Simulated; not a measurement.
# SiHF3: geometry at several levels

Aim: geometry at several levels, for SiHF3, with the cost of each level.

Computed with an electronic-structure code (the levels named in each step, unless a step's input says otherwise).

**Experimental background.**

From a printed reference work, data compilation, for the gas of F3HSi: dipole moment 1.27 D.

The runs below are set against these values where they give the same quantity.

### Step 1. The system as given

Bond lengths: F1–Si2 1.580 Å, Si2–F3 1.579 Å, Si2–F4 1.581 Å, Si2–H5 1.428 Å. Angles: F1–Si2–F3 105.4°, F1–Si2–F4 105.3°, F1–Si2–H5 113.3°, F3–Si2–F4 105.4°, F3–Si2–H5 113.1°, F4–Si2–H5 113.5°.

Structure file:

```xyz
5

F    -0.6152    1.3236   -0.1674
Si    0.0545    0.0066    0.3932
F    -0.8778   -1.1751   -0.0837
F     1.3969   -0.1610   -0.4256
H     0.2496    0.0307    1.8074
```

### Step 2. A rough first relaxation, PBE-D4/def2-SVP

This run stands in another session on the same molecule. It ended at:

```xyz
5

F    -0.6376    1.3763   -0.1549
Si    0.0483    0.0058    0.3527
F    -0.9110   -1.2220   -0.0700
F     1.4547   -0.1673   -0.4210
H     0.2537    0.0320    1.8170
```

### Step 3. Relaxation, HF/STO-3G

input.yaml

```yaml
crystal:
  periodic: [false, false, false]
  atoms:
    - { symbol: F, position_ang: [-0.63763587, 1.37628803, -0.15493579] }
    - { symbol: Si, position_ang: [0.04829352, 0.00579747, 0.35272806] }
    - { symbol: F, position_ang: [-0.91101114, -1.22199124, -0.06998679] }
    - { symbol: F, position_ang: [1.45467588, -0.16729534, -0.42098565] }
    - { symbol: H, position_ang: [0.25369762, 0.03199108, 1.81699017] }
basis:
  gaussian: { orbitals: STO-3G }
hamiltonian:
  xc: hf
relax:
  f_tol: 0.002
  max_steps: 150
```

Launch:

```sh
$ dft run input.yaml --threads 2 --pin off --max-ram 5120MiB --backend cpu --events-out ev --progress --plain --runs-dir out
```

The program printed, cut to the lines that bear on the results:

```text
Warning: RAYON_NUM_THREADS=2 ignored (pool sized by the plan → 2); use --threads N
[...]
Functional definition: HF
[...]
357 factors; integrals over basis functions are off by at most 6.0e-6 eV
[...]
mean field -15792.29436625 eV, -580.3561135581 hartree, gradient 2.6e-5 eV, S^2 0.000000; 0 other end points of the search recorded, 0 dependent functions left out
[...]
reference -15792.29436625 eV, -580.3561135581 hartree; 21, 21 occupied and 4, 4 virtual orbitals, 357 factors
relax step   1: F+E_penalty+E_count = -15792.29436625 eV  Δ(F+E_penalty+E_count) = +0.000e0 eV  max|allowed force component| = 1.556e0 eV/Å  Δτ_max = 0.0000 Å  (20 SCF iters, accepted)
[...]
relax step   4: F+E_penalty+E_count = -15792.36298174 eV  Δ(F+E_penalty+E_count) = -2.444e-4 eV  max|allowed force component| = 5.868e-3 eV/Å  Δτ_max = 0.0023 Å  (22 SCF iters, accepted)
[...]
relax step   5: F+E_penalty+E_count = -15792.36298275 eV  Δ(F+E_penalty+E_count) = -1.011e-6 eV  max|allowed force component| = 4.712e-4 eV/Å  Δτ_max = 0.0002 Å  (22 SCF iters, accepted)
357 factors; integrals over basis functions are off by at most 7.2e-6 eV
mean field -15792.36298275 eV, -580.3586351681 hartree, gradient 6.9e-6 eV, S^2 0.000000; 1 other end points of the search recorded, 0 dependent functions left out
[...]
reference -15792.36298275 eV, -580.3586351681 hartree; 21, 21 occupied and 4, 4 virtual orbitals, 357 factors
Total energy: -15792.36298275 eV, -580.3586351681 hartree
Atom 0 at    -0.627732     1.356258    -0.147240 Å, force    -0.000129     0.000014    -0.000174 eV/Å
Atom 1 at     0.050630     0.006108     0.369113 Å, force     0.000154     0.000044     0.000471 eV/Å
Atom 2 at    -0.897033    -1.204006    -0.063619 Å, force    -0.000093    -0.000013    -0.000211 eV/Å
Atom 3 at     1.434274    -0.164841    -0.409351 Å, force     0.000044    -0.000052    -0.000163 eV/Å
Atom 4 at     0.247882     0.031271     1.774908 Å, force     0.000025     0.000007     0.000076 eV/Å
Dipole moment:     0.037010     0.004719     0.263825 e Å
```

Run time: 1.3 s. Hardware: 2 threads of Intel Xeon Platinum 8375C at 2.90GHz (Ice Lake), shared host; peak memory 0.1 GiB.

Relaxation path:

| step | E - E(step 1) (eV) | largest force component (eV/Å) |
| --- | --- | --- |
| 1 | 0.0000 | 1.5561 |
| 2 | -0.0627 | 0.4074 |
| 3 | -0.0684 | 0.0855 |
| 4 | -0.0686 | 0.0059 |
| 5 | -0.0686 | 0.0005 |

Step 1 is the start.

Before: Bond lengths: F1–Si2 1.614 Å, Si2–F3 1.614 Å, Si2–F4 1.614 Å, Si2–H5 1.479 Å. Angles: F1–Si2–F3 108.1°, F1–Si2–F4 108.1°, F1–Si2–H5 110.8°, F3–Si2–F4 108.1°, F3–Si2–H5 110.8°, F4–Si2–H5 110.8°.

After: Bond lengths: F1–Si2 1.597 Å, Si2–F3 1.597 Å, Si2–F4 1.597 Å, Si2–H5 1.420 Å. Angles: F1–Si2–F3 107.5°, F1–Si2–F4 107.5°, F1–Si2–H5 111.4°, F3–Si2–F4 107.5°, F3–Si2–H5 111.4°, F4–Si2–H5 111.4°.

### Step 4. Relaxation, HF/6-31G*

Edit input.yaml of step 3 so:

```diff
@@ -9,3 +9,3 @@
 basis:
-  gaussian: { orbitals: STO-3G }
+  gaussian: { orbitals: "6-31G*" }
 hamiltonian:
```

Launch:

```sh
$ dft run input.yaml --threads 2 --pin off --max-ram 5120MiB --backend cpu --events-out ev --progress --plain --runs-dir out
```

The program printed, cut to the lines that bear on the results:

```text
Warning: RAYON_NUM_THREADS=2 ignored (pool sized by the plan → 2); use --threads N
[...]
[... 1 set-up line as earlier in the session ...]
[...]
618 factors; integrals over basis functions are off by at most 4.9e-4 eV
[...]
mean field -16000.64786951 eV, -588.0129635759 hartree, gradient 1.7e-5 eV, S^2 0.000000; 0 other end points of the search recorded, 0 dependent functions left out
[...]
reference -16000.64786951 eV, -588.0129635759 hartree; 21, 21 occupied and 45, 45 virtual orbitals, 618 factors
relax step   1: F+E_penalty+E_count = -16000.64786951 eV  Δ(F+E_penalty+E_count) = +0.000e0 eV  max|allowed force component| = 1.665e0 eV/Å  Δτ_max = 0.0000 Å  (29 SCF iters, accepted)
[...]
relax step   4: F+E_penalty+E_count = -16000.79364887 eV  Δ(F+E_penalty+E_count) = -2.882e-4 eV  max|allowed force component| = 2.880e-2 eV/Å  Δτ_max = 0.0022 Å  (22 SCF iters, accepted)
[...]
relax step   5: F+E_penalty+E_count = -16000.79367040 eV  Δ(F+E_penalty+E_count) = -2.153e-5 eV  max|allowed force component| = 1.611e-3 eV/Å  Δτ_max = 0.0009 Å  (21 SCF iters, accepted)
618 factors; integrals over basis functions are off by at most 4.3e-4 eV
mean field -16000.79367040 eV, -588.0183216596 hartree, gradient 2.0e-5 eV, S^2 0.000000; 1 other end points of the search recorded, 0 dependent functions left out
[...]
reference -16000.79367040 eV, -588.0183216596 hartree; 21, 21 occupied and 45, 45 virtual orbitals, 618 factors
Total energy: -16000.79367040 eV, -588.0183216596 hartree
Atom 0 at    -0.618727     1.336897    -0.144718 Å, force     0.000112    -0.000360     0.000402 eV/Å
Atom 1 at     0.047910     0.005761     0.349726 Å, force    -0.000119     0.000015    -0.001611 eV/Å
Atom 2 at    -0.884184    -1.186818    -0.062290 Å, force     0.000225     0.000333     0.000338 eV/Å
Atom 3 at     1.413841    -0.162487    -0.403087 Å, force    -0.000285    -0.000001     0.000490 eV/Å
Atom 4 at     0.249180     0.031436     1.784178 Å, force     0.000067     0.000013     0.000381 eV/Å
Dipole moment:     0.044858     0.005719     0.319776 e Å
```

Run time: 3.2 s. Hardware: 2 threads of Intel Xeon Platinum 8375C at 2.90GHz (Ice Lake), shared host; peak memory 0.12 GiB.

The steps of the relaxation:

```csv
step,E - E(step 1) (eV),largest force component (eV/Å)
1,0.0000,1.6646
2,-0.1100,0.9893
3,-0.1455,0.0799
4,-0.1458,0.0288
5,-0.1458,0.0016
```

Step 1 is the start.

Before: Bond lengths: F1–Si2 1.614 Å, Si2–F3 1.614 Å, Si2–F4 1.614 Å, Si2–H5 1.479 Å. Angles: F1–Si2–F3 108.1°, F1–Si2–F4 108.1°, F1–Si2–H5 110.8°, F3–Si2–F4 108.1°, F3–Si2–H5 110.8°, F4–Si2–H5 110.8°.

After: Bond lengths: F1–Si2 1.569 Å, Si2–F3 1.569 Å, Si2–F4 1.569 Å, Si2–H5 1.449 Å. Angles: F1–Si2–F3 108.0°, F1–Si2–F4 108.0°, F1–Si2–H5 110.9°, F3–Si2–F4 108.0°, F3–Si2–H5 110.9°, F4–Si2–H5 110.9°.

### Step 5. Relaxation, LDA/def2-SVP

Edit input.yaml of step 4 so:

```diff
@@ -9,5 +9,5 @@
 basis:
-  gaussian: { orbitals: "6-31G*" }
+  gaussian: { orbitals: def2-SVP }
 hamiltonian:
-  xc: hf
+  xc: lda
 relax:
```

Launch:

```sh
$ dft run input.yaml --threads 2 --pin off --max-ram 5120MiB --backend cpu --events-out ev --progress --plain --runs-dir out
```

The program printed, cut to the lines that bear on the results:

```text
Warning: RAYON_NUM_THREADS=2 ignored (pool sized by the plan → 2); use --threads N
[...]
Functional definition: SPW92
[...]
698 factors; their error is unknown
[...]
mean field -15956.88597795 eV, -586.4047437239 hartree, gradient 6.5e-5 eV, S^2 0.000000; 0 other end points of the search recorded, 0 dependent functions left out
[...]
reference -15956.88600127 eV, -586.4047445807 hartree; 21, 21 occupied and 44, 44 virtual orbitals, 698 factors
relax step   1: F+E_penalty+E_count = -15956.88597795 eV  Δ(F+E_penalty+E_count) = +0.000e0 eV  max|allowed force component| = 6.079e-1 eV/Å  Δτ_max = 0.0000 Å  (21 SCF iters, accepted)
[...]
relax step   4: F+E_penalty+E_count = -15956.90432496 eV  Δ(F+E_penalty+E_count) = -1.563e-5 eV  max|allowed force component| = 9.846e-3 eV/Å  Δτ_max = 0.0006 Å  (16 SCF iters, accepted)
[...]
relax step   5: F+E_penalty+E_count = -15956.90432804 eV  Δ(F+E_penalty+E_count) = -3.072e-6 eV  max|allowed force component| = 1.433e-3 eV/Å  Δτ_max = 0.0004 Å  (16 SCF iters, accepted)
698 factors; their error is unknown
mean field -15956.90432804 eV, -586.4054180771 hartree, gradient 1.6e-5 eV, S^2 0.000000; 1 other end points of the search recorded, 0 dependent functions left out
[...]
reference -15956.90435149 eV, -586.4054189390 hartree; 21, 21 occupied and 44, 44 virtual orbitals, 698 factors
Total energy: -15956.90435149 eV, -586.4054189390 hartree
Atom 0 at    -0.630284     1.359141    -0.155713 Å, force    -0.000034     0.000029     0.000000 eV/Å
Atom 1 at     0.048241     0.005803     0.352065 Å, force     0.000216     0.000033     0.001433 eV/Å
Atom 2 at    -0.900175    -1.206835    -0.071920 Å, force    -0.000030    -0.000024    -0.000007 eV/Å
Atom 3 at     1.436339    -0.165363    -0.418413 Å, force     0.000043    -0.000015    -0.000002 eV/Å
Atom 4 at     0.253899     0.032045     1.817791 Å, force    -0.000195    -0.000023    -0.001424 eV/Å
Dipole moment:     0.039466     0.005031     0.281274 e Å
```

It took 2.5 s on 2 threads of Intel Xeon Platinum 8375C at 2.90GHz (Ice Lake), shared host; peak memory 0.13 GiB.

Relaxation path:

| step | energy from step 1 (eV) | largest force component (eV/Å) |
| --- | --- | --- |
| 1 | 0.0000 | 0.6079 |
| 2 | -0.0128 | 0.3626 |
| 3 | -0.0183 | 0.0109 |
| 4 | -0.0183 | 0.0098 |
| 5 | -0.0184 | 0.0014 |

Step 1 is the start.

Before: Bond lengths: F1–Si2 1.614 Å, Si2–F3 1.614 Å, Si2–F4 1.614 Å, Si2–H5 1.479 Å. Angles: F1–Si2–F3 108.1°, F1–Si2–F4 108.1°, F1–Si2–H5 110.8°, F3–Si2–F4 108.1°, F3–Si2–H5 110.8°, F4–Si2–H5 110.8°.

After: Bond lengths: F1–Si2 1.597 Å, Si2–F3 1.597 Å, Si2–F4 1.597 Å, Si2–H5 1.480 Å. Angles: F1–Si2–F3 107.9°, F1–Si2–F4 107.9°, F1–Si2–H5 111.0°, F3–Si2–F4 107.9°, F3–Si2–H5 111.0°, F4–Si2–H5 111.0°.

### Step 6. Relaxation, PBE-D4/def2-SVP

Edit input.yaml of step 5 so:

```diff
@@ -11,3 +11,4 @@
 hamiltonian:
-  xc: lda
+  xc: pbe
+  dispersion: d4
 relax:
```

Launch:

```sh
$ dft run input.yaml --threads 2 --pin off --max-ram 5120MiB --backend cpu --events-out ev --progress --plain --runs-dir out
```

The program printed, cut to the lines that bear on the results:

```text
Warning: RAYON_NUM_THREADS=2 ignored (pool sized by the plan → 2); use --threads N
[...]
Functional definition: PBE
[...]
698 factors; their error is unknown
[...]
mean field -16028.51579792 eV, -589.0370910555 hartree, gradient 1.1e-5 eV, S^2 0.000000; 0 other end points of the search recorded, 0 dependent functions left out
[...]
reference -16028.51582249 eV, -589.0370919584 hartree; 21, 21 occupied and 44, 44 virtual orbitals, 698 factors
relax step   1: F+E_penalty+E_count = -16028.58691445 eV  Δ(F+E_penalty+E_count) = +0.000e0 eV  max|allowed force component| = 7.897e-3 eV/Å  Δτ_max = 0.0000 Å  (22 SCF iters, accepted)
[...]
relax step   2: F+E_penalty+E_count = -16028.58691673 eV  Δ(F+E_penalty+E_count) = -2.278e-6 eV  max|allowed force component| = 5.154e-3 eV/Å  Δτ_max = 0.0002 Å  (16 SCF iters, accepted)
[...]
relax step   3: F+E_penalty+E_count = -16028.58691759 eV  Δ(F+E_penalty+E_count) = -8.575e-7 eV  max|allowed force component| = 4.163e-4 eV/Å  Δτ_max = 0.0001 Å  (16 SCF iters, accepted)
698 factors; their error is unknown
[...]
mean field -16028.51580225 eV, -589.0370912145 hartree, gradient 1.2e-5 eV, S^2 0.000000; 1 other end points of the search recorded, 0 dependent functions left out
[...]
reference -16028.51582682 eV, -589.0370921174 hartree; 21, 21 occupied and 44, 44 virtual orbitals, 698 factors
Total energy: -16028.58694216 eV, -589.0397055578 hartree
Atom 0 at    -0.637784     1.376265    -0.155121 Å, force    -0.000119    -0.000276     0.000099 eV/Å
Atom 1 at     0.048357     0.005816     0.352958 Å, force     0.000168     0.000101    -0.000416 eV/Å
Atom 2 at    -0.911087    -1.221954    -0.070252 Å, force     0.000048     0.000255    -0.000026 eV/Å
Atom 3 at     1.454718    -0.167367    -0.421136 Å, force    -0.000155    -0.000101     0.000183 eV/Å
Atom 4 at     0.253815     0.032029     1.817361 Å, force     0.000059     0.000020     0.000159 eV/Å
Dipole moment:     0.039220     0.004994     0.279702 e Å
```

It took 2.2 s on 2 threads of Intel Xeon Platinum 8375C at 2.90GHz (Ice Lake), shared host; peak memory 0.13 GiB.

Step by step:

```csv
step,E - E(step 1) (eV),largest force component (eV/Å)
1,0.0000,0.0079
2,0.0000,0.0052
3,0.0000,0.0004
```

Step 1 is the start.

Before: Bond lengths: F1–Si2 1.614 Å, Si2–F3 1.614 Å, Si2–F4 1.614 Å, Si2–H5 1.479 Å. Angles: F1–Si2–F3 108.1°, F1–Si2–F4 108.1°, F1–Si2–H5 110.8°, F3–Si2–F4 108.1°, F3–Si2–H5 110.8°, F4–Si2–H5 110.8°.

After: Bond lengths: F1–Si2 1.615 Å, Si2–F3 1.615 Å, Si2–F4 1.615 Å, Si2–H5 1.479 Å. Angles: F1–Si2–F3 108.1°, F1–Si2–F4 108.1°, F1–Si2–H5 110.8°, F3–Si2–F4 108.1°, F3–Si2–H5 110.8°, F4–Si2–H5 110.8°.

### Step 7. Relaxation, PBE0-D4/def2-TZVPP

This run stands in another session on the same molecule. It ended at:

```xyz
5

F    -0.6212    1.3423   -0.1454
Si    0.0473    0.0057    0.3451
F    -0.8878   -1.1916   -0.0626
F     1.4195   -0.1631   -0.4048
H     0.2502    0.0316    1.7915
```

### Step 8. Relaxation, MP2/def2-TZVPP

input.yaml

```yaml
crystal:
  periodic: [false, false, false]
  atoms:
    - { symbol: F, position_ang: [-0.62124013, 1.34227942, -0.14539195] }
    - { symbol: Si, position_ang: [0.04726619, 0.00567851, 0.34511034] }
    - { symbol: F, position_ang: [-0.88776235, -1.19159369, -0.06264028] }
    - { symbol: F, position_ang: [1.41953882, -0.16314602, -0.40480012] }
    - { symbol: H, position_ang: [0.25021748, 0.03157178, 1.79153202] }
basis:
  gaussian: { orbitals: def2-TZVPP }
correlation:
  method: mp2
relax:
  f_tol: 0.002
  max_steps: 40
```

Launch:

```sh
$ dft run input.yaml --threads 2 --pin off --max-ram 5120MiB --backend cpu --events-out ev --progress --plain --runs-dir out
```

The program printed, cut to the lines that bear on the results:

```text
Warning: RAYON_NUM_THREADS=2 ignored (pool sized by the plan → 2); use --threads N
[...]
[... 1 set-up line as earlier in the session ...]
[...]
1039 factors; integrals over basis functions are off by at most 3.3e-4 eV
[...]
mean field -16005.73743200 eV, -588.2000015476 hartree, gradient 3.9e-6 eV, S^2 0.000000; 0 other end points of the search recorded, 0 dependent functions left out
8 core orbitals not correlated: weight in the atoms' cores, before any rotation towards them, 1.000 or more for the frozen orbitals, at most 0.000 for the correlated occupied ones
reference -16005.73743200 eV, -588.2000015476 hartree; 13, 13 occupied and 128, 128 virtual orbitals, 1039 factors
second order -23.48620835 eV of doubles, -0.00000000 eV of singles
[...]
relax step   1: F+E_penalty+E_count = -16029.22364035 eV  Δ(F+E_penalty+E_count) = +0.000e0 eV  max|allowed force component| = 2.778e-1 eV/Å  Δτ_max = 0.0000 Å  (52 SCF iters, accepted)
[...]
8 core orbitals not correlated: weight in the atoms' cores, before any rotation towards them, 1.000 or more for the frozen orbitals, at most 0.000 for the correlated occupied ones
reference -16005.72820672 eV, -588.1996625248 hartree; 13, 13 occupied and 128, 128 virtual orbitals, 1039 factors
second order -23.49742670 eV of doubles, -0.00000000 eV of singles
[...]
Total energy: -16029.22563342 eV, -589.0631770289 hartree
Atom 0 at    -0.622686     1.346634    -0.142052 Å, force     0.000056    -0.000050     0.000223 eV/Å
Atom 1 at     0.047319     0.005687     0.345488 Å, force    -0.000106    -0.000010    -0.000743 eV/Å
Atom 2 at    -0.890056    -1.195326    -0.059034 Å, force     0.000069     0.000051     0.000216 eV/Å
Atom 3 at     1.424605    -0.163598    -0.402285 Å, force    -0.000029     0.000007     0.000231 eV/Å
Atom 4 at     0.248838     0.031393     1.781693 Å, force     0.000010     0.000002     0.000074 eV/Å
Dipole moment:     0.037234     0.004749     0.265358 e Å
Checks for a lower state left out: cluster_reference
```

Wall time 22 s (2 threads of Intel Xeon Platinum 8375C at 2.90GHz (Ice Lake), shared host); peak memory 0.48 GiB.

Step by step:

| step | energy from step 1 (eV) | largest force component (eV/Å) |
| --- | --- | --- |
| 1 | 0.0000 | 0.2778 |
| 2 | -0.0017 | 0.1023 |
| 3 | -0.0020 | 0.0029 |
| 4 | -0.0020 | 0.0007 |

Step 1 is the start.

Before: Bond lengths: F1–Si2 1.573 Å, Si2–F3 1.573 Å, Si2–F4 1.573 Å, Si2–H5 1.461 Å. Angles: F1–Si2–F3 108.3°, F1–Si2–F4 108.3°, F1–Si2–H5 110.7°, F3–Si2–F4 108.3°, F3–Si2–H5 110.7°, F4–Si2–H5 110.7°.

After: Bond lengths: F1–Si2 1.576 Å, Si2–F3 1.576 Å, Si2–F4 1.576 Å, Si2–H5 1.451 Å. Angles: F1–Si2–F3 108.4°, F1–Si2–F4 108.4°, F1–Si2–H5 110.5°, F3–Si2–F4 108.4°, F3–Si2–H5 110.5°, F4–Si2–H5 110.5°.

### Step 9. The levels compared

```
             level  F1–Si2 (Å)  Si2–F3 (Å)  Si2–F4 (Å)  rotational constants (MHz)  dipole (D)  CPU time
         HF/STO-3G      1.5968      1.5968      1.5968      6958.2, 6958.1, 4009.6        1.28     2.3 s
         HF/6-31G*      1.5687      1.5687      1.5687      7178.6, 7178.4, 4126.6        1.55     5.8 s
      LDA/def2-SVP      1.5968      1.5968      1.5968      6929.8, 6929.7, 3991.7        1.36     4.4 s
   PBE-D4/def2-SVP      1.6146      1.6146      1.6146        6779.5, 6779, 3893.4        1.36       4 s
PBE0-D4/def2-TZVPP      1.5729      1.5729      1.5729      7132.8, 7132.7, 4093.5        1.32      19 s
    MP2/def2-TZVPP      1.5763      1.5763      1.5763      7103.5, 7103.5, 4067.5        1.29      41 s
```

Constants are for the commonest isotopes at the equilibrium geometry; times are CPU times of the relaxations.

### Step 10. Results

| quantity | value |
| --- | --- |
| F1–Si2 at MP2/def2-TZVPP | 1.576 Å |
| Si2–F3 at MP2/def2-TZVPP | 1.576 Å |
| Si2–F4 at MP2/def2-TZVPP | 1.576 Å |

**Reading.** The F–Si distance spreads over 0.046 Å, from HF/6-31G* (shortest) to PBE-D4/def2-SVP. Measured dipole moment of F3HSi: 1.27 D (a printed reference work, data compilation). This calculation gives 1.29 D (+1.4 %). That is MP2/def2-TZVPP.
